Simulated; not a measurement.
# SbCl3 (antimony trichloride): levels of theory compared

Aim: a comparison of 4 runs (PBE0/def2-SVPD, SVWN5/def2-SVPD, wB97M-V/def2-SVPD, wB97X/def2-SVPD) of SbCl3 (antimony trichloride). 

The calculation is run with an electronic-structure code.

22 further runs of the same task are left out: 1 that didn't finish, 21 set aside as unsound or not needed.

**Experimental background.**

The values below are for the gaseous molecule, a trigonal pyramid of C₃ᵥ symmetry, and all are taken from reference works. For the Sb–Cl bond length these give 2.333 Å [4], 2.334 Å from electron diffraction [6] and 2.32 Å from electron diffraction or microwave work [5], a spread of 0.014 Å. The Cl–Sb–Cl angle is put at 97.2° in the vapour, again from electron diffraction or microwave work [7], and at 97.1° [8]. A third compilation has 99.5 ± 1.5° [9]; this is an old value, and the modern angle of about 97° lies just outside its error limits and is to be preferred. The rotational constant B₀ of the ¹²¹Sb isotopologue is 0.05850 cm⁻¹ [10], which tests bond length and angle together, provided that isotopic masses are used in place of average atomic weights. The dipole moment, which by symmetry lies along the threefold axis, is 3.93 D [11].

The four vibrational frequencies of the gas are 380.7 cm⁻¹ for the symmetric stretch ν₁ (A₁), 150.8 cm⁻¹ for the symmetric bend ν₂ (A₁), 358.9 cm⁻¹ for the degenerate stretch ν₃ (E) and 121.8 cm⁻¹ for the degenerate bend ν₄ (E) [3]. The symmetric mode is thus the higher of each pair, by 21.8 cm⁻¹ for the stretches and 29.0 cm⁻¹ for the bends. Anharmonicity places the observed stretches below the harmonic frequencies of a static calculation, by roughly a few cm⁻¹. The enthalpy of formation of the gas from the elements is −75.2 kcal/mol at 298.15 K in one compilation [1] and −313.8 kJ/mol in another [2]; once brought to the same unit, the two agree to within 1 kJ/mol. As compiled figures, they serve as a general check on a calculated formation energy and not as a fine test.

Sources

[1] a printed reference work, on standard thermodynamic data of elements and inorganic compounds
[2] a printed reference work, on standard thermodynamic data of inorganic and small organic substances
[3] a printed reference work, on vibrational frequencies of pyramidal inorganic molecules and ions
[4] a printed reference work, on equilibrium geometries of small main-group molecules
[5] a printed reference work, on shapes of AB3 molecules and bond angles
[6] a printed reference work, on gas-phase molecular structures of inorganic molecules
[7] a printed reference work, on stereochemistry of main-group halides with lone pairs
[8] a printed reference work, on bond angles and electron pair repulsion in molecules
[9] a printed reference work, on bond lengths and angles of inorganic molecules
[10] a printed reference work, on rotational constants and geometries of four-atomic molecules
[11] a printed reference work, on dielectric and dipole properties of inorganic substances

The runs below aren't set against these values.

## Step 1: The structure to begin with

SbCl3 has 4 atoms, charge 0, and is taken as a singlet. SMILES: `[Cl][Sb]([Cl])[Cl]`. One bond was lengthened or shortened from a relaxed shape.

Bond lengths: Cl1–Sb2 2.684 Å, Sb2–Cl3 2.334 Å, Sb2–Cl4 2.334 Å. Angles: Cl1–Sb2–Cl3 97.6°, Cl1–Sb2–Cl4 97.6°, Cl3–Sb2–Cl4 97.6°.

## Step 2: A single-point energy at PBE0/def2-SVPD (core potential) (run 1)

Contents of in.yaml:

```yaml
crystal:
  periodic: [false, false, false]
  atoms:
    - {symbol: Cl, position_ang: [0.438701, 0.359847, 2.303400]}
    - {symbol: Sb, position_ang: [0.805900, -0.223900, -0.290800]}
    - {symbol: Cl, position_ang: [-0.943900, -1.752700, -0.512500]}
    - {symbol: Cl, position_ang: [-0.293000, 1.632500, -1.182100]}
basis:
  gaussian: {orbitals: def2-SVPD}
hamiltonian: {xc: {name: PBE0}}
accuracy: high
output: {orbitals: {seedname: orbitals}}
```

Command:

```sh
$ dft run in.yaml --threads 1 --pin off --max-ram 2610MiB --events-out events.jsonl --progress --plain --runs-dir runs
```

Output:

```text
Warning: RAYON_NUM_THREADS=1 ignored (pool sized by the plan → 1); use --threads N
Functional definition: PBE0
  name "PBE0"
  parameter a = 0.25
  parameter kappa = 0.804
  parameter beta = 0.06672455060314922
  exchange = (1 - a)*pbe_x(kappa = kappa, mu = beta*pi^2/3) + a*exact_x
  correlation = pbe_c(beta = beta)
2259 factors; integrals over basis functions are off by at most 3.1e-9 eV
mean field evaluation 1: about -44082.1549 eV, gradient 2.9e1 eV
mean field evaluation 2: about -44073.7437 eV, gradient 6.0e1 eV
mean field evaluation 4: about -44084.9186 eV, gradient 3.3e0 eV
mean field evaluation 8: about -44085.0429 eV, gradient 2.0e-1 eV
mean field evaluation 16: about -44085.0430 eV, gradient 5.7e-5 eV
mean field -44085.04300445 eV, -1620.0954484983 hartree, gradient 3.9e-8 eV, S^2 0.000000; 0 other end points of the search recorded, 0 dependent functions left out
reference -44085.04300701 eV, -1620.0954485922 hartree; 37, 37 occupied and 76, 76 virtual orbitals, 2259 factors
Total energy: -44085.04300701 eV, -1620.0954485922 hartree
```

Wall time 17 s (1 thread of Arm Neoverse V1, shared host); peak memory 0.46 GiB.

## Step 3: The energy at SVWN5/def2-SVPD (core potential) (run 2)

Contents of input.yaml:

```yaml
crystal:
  periodic: [false, false, false]
  atoms:
    - symbol: Cl
      position_ang: [0.438701, 0.359847, 2.303400]
    - symbol: Sb
      position_ang: [0.805900, -0.223900, -0.290800]
    - symbol: Cl
      position_ang: [-0.943900, -1.752700, -0.512500]
    - symbol: Cl
      position_ang: [-0.293000, 1.632500, -1.182100]
basis:
  gaussian:
    orbitals: def2-SVPD
hamiltonian:
  xc: {name: SVWN5}
accuracy: high
output: {orbitals: {seedname: orbitals}}
```

Command:

```sh
$ dft run input.yaml --threads 1 --pin off --max-ram 2610MiB --events-out events.jsonl --progress --plain --runs-dir runs
```

Output:

```text
Warning: RAYON_NUM_THREADS=1 ignored (pool sized by the plan → 1); use --threads N
Functional definition: SVWN5
  name "SVWN5"
  exchange = slater_x
  correlation = vwn5_c
2259 factors; integrals over basis functions are off by at most 3.1e-9 eV
mean field evaluation 1: about -43963.7267 eV, gradient 3.0e1 eV
mean field evaluation 2: about -43922.8051 eV, gradient 1.2e2 eV
mean field evaluation 4: about -43966.0285 eV, gradient 1.4e1 eV
mean field evaluation 8: about -43966.6491 eV, gradient 6.9e-1 eV
mean field evaluation 16: about -43966.6507 eV, gradient 1.5e-4 eV
mean field -43966.65068620 eV, -1615.7446110516 hartree, gradient 2.4e-8 eV, S^2 0.000000; 0 other end points of the search recorded, 0 dependent functions left out
reference -43966.65068947 eV, -1615.7446111718 hartree; 37, 37 occupied and 76, 76 virtual orbitals, 2259 factors
Total energy: -43966.65068947 eV, -1615.7446111718 hartree
```

Run time: 7.5 s. Hardware: 1 thread of Arm Neoverse V1, shared host; peak memory 0.31 GiB.

## Step 4: The energy at wB97M-V/def2-SVPD (core potential) (run 3)

Edit in.yaml of step 2 so:

```diff
@@ -8,4 +8,10 @@
 basis:
-  gaussian: {orbitals: def2-SVPD}
-hamiltonian: {xc: {name: PBE0}}
+  gaussian:
+    orbitals: def2-SVPD
+total_charge: 0
+magnetization:
+  spin_polarized: false
+  initial_magnetization: 0
+hamiltonian:
+  xc: {name: wB97M-V}
 accuracy: high
```

Command:

```sh
$ dft run in.yaml --threads 1 --pin off --max-ram 2610MiB --events-out events.jsonl --progress --plain --runs-dir runs
```

Output (excerpt; [...] marks lines left out):

```text
Warning: RAYON_NUM_THREADS=1 ignored (pool sized by the plan → 1); use --threads N
Functional definition: wB97M-V
  name "wB97M-V"
[...]
  gx(w, u) = 1 - cx + cx01*u + cx10*w
  gss(w, u) = css00 + css04*u^4 + css10*w + css20*w^2 + css43*w^4*u^3
  gos(w, u) = cos00 + cos10*w + (cos20 + cos21*u)*w^2 + (cos60 + cos61*u)*w^6
[...]
      + integral(e_c_pw_mod_opposite_spin*gos(b97_w_opposite, b97_u_opposite)) + vv10(b, c)
2259 factors; integrals over basis functions are off by at most 3.1e-9 eV
585 factors; integrals over basis functions are off by at most 1.4e-9 eV
[...]
mean field -44094.59098706 eV, -1620.4463303873 hartree, gradient 8.9e-9 eV, S^2 0.000000; 0 other end points of the search recorded, 0 dependent functions left out
reference -44094.59099142 eV, -1620.4463305474 hartree; 37, 37 occupied and 76, 76 virtual orbitals, 2259 factors
Total energy: -44094.59099142 eV, -1620.4463305474 hartree
```

Run time: 2.4 min. Hardware: 1 thread of Arm Neoverse V1, shared host; peak memory 0.82 GiB.

## Step 5: A single-point energy at wB97X/def2-SVPD (core potential) (run 4)

Contents of job.yaml:

```yaml
basis:
  gaussian:
    orbitals: def2-SVPD
crystal:
  periodic: [false, false, false]
  atoms:
    - {symbol: Cl, position_ang: [0.438701, 0.359847, 2.303400]}
    - {symbol: Sb, position_ang: [0.805900, -0.223900, -0.290800]}
    - {symbol: Cl, position_ang: [-0.943900, -1.752700, -0.512500]}
    - {symbol: Cl, position_ang: [-0.293000, 1.632500, -1.182100]}
total_charge: 0
magnetization:
  spin_polarized: false
hamiltonian:
  xc: {name: wB97X}
accuracy: high
output: {orbitals: {seedname: orbitals}}
```

Command:

```sh
$ dft run job.yaml --threads 1 --pin off --max-ram 2610MiB --events-out events.jsonl --progress --plain --runs-dir runs
```

Output (excerpt; [...] marks lines left out):

```text
Warning: RAYON_NUM_THREADS=1 ignored (pool sized by the plan → 1); use --threads N
Functional definition: wB97X
  name "wB97X"
[...]
      + exact_x_lr(omega)
[...]
      + integral(e_c_pw_opposite_spin*poly(b97_u_opposite, 1, cos1, cos2, cos3, cos4))
2259 factors; integrals over basis functions are off by at most 3.1e-9 eV
585 factors; integrals over basis functions are off by at most 1.4e-9 eV
[...]
mean field -44098.13590466 eV, -1620.5766037061 hartree, gradient 9.8e-8 eV, S^2 0.000000; 0 other end points of the search recorded, 0 dependent functions left out
reference -44098.13590166 eV, -1620.5766035960 hartree; 37, 37 occupied and 76, 76 virtual orbitals, 2259 factors
Total energy: -44098.13590166 eV, -1620.5766035960 hartree
```

Wall time 59 s (1 thread of Arm Neoverse V1, shared host); peak memory 0.75 GiB.

## Step 6: All runs side by side

| run | level | energy (Eh) | HOMO energy (eV) | LUMO energy (eV) | HOMO–LUMO gap (eV) | wall time |
| --- | --- | --- | --- | --- | --- | --- |
| 1 | PBE0/def2-SVPD (core potential) | -1620.095449 | -8.66 | -3.39 | 5.27 | 17 s |
| 2 | SVWN5/def2-SVPD (core potential) | -1615.744611 | -7.45 | -4.26 | 3.19 | 7.5 s |
| 3 | wB97M-V/def2-SVPD (core potential) | -1620.446331 | -10.80 | -1.59 | 9.21 | 2.4 min |
| 4 | wB97X/def2-SVPD (core potential) | -1620.576604 | -10.91 | -1.51 | 9.40 | 59 s |

## Step 7: What came out

```
            quantity           value
 run 4: total energy  -1620.57660 Eh
  run 4: HOMO energy       -10.91 eV
  run 4: LUMO energy        -1.51 eV
run 4: HOMO–LUMO gap         9.40 eV
```

In words: The HOMO–LUMO gap runs from 3.19 eV (SVWN5/def2-SVPD) to 9.40 eV (wB97X/def2-SVPD). Totals of different functionals can't be ranked against each other. All runs together took 3.8 min, the longest 2.4 min.
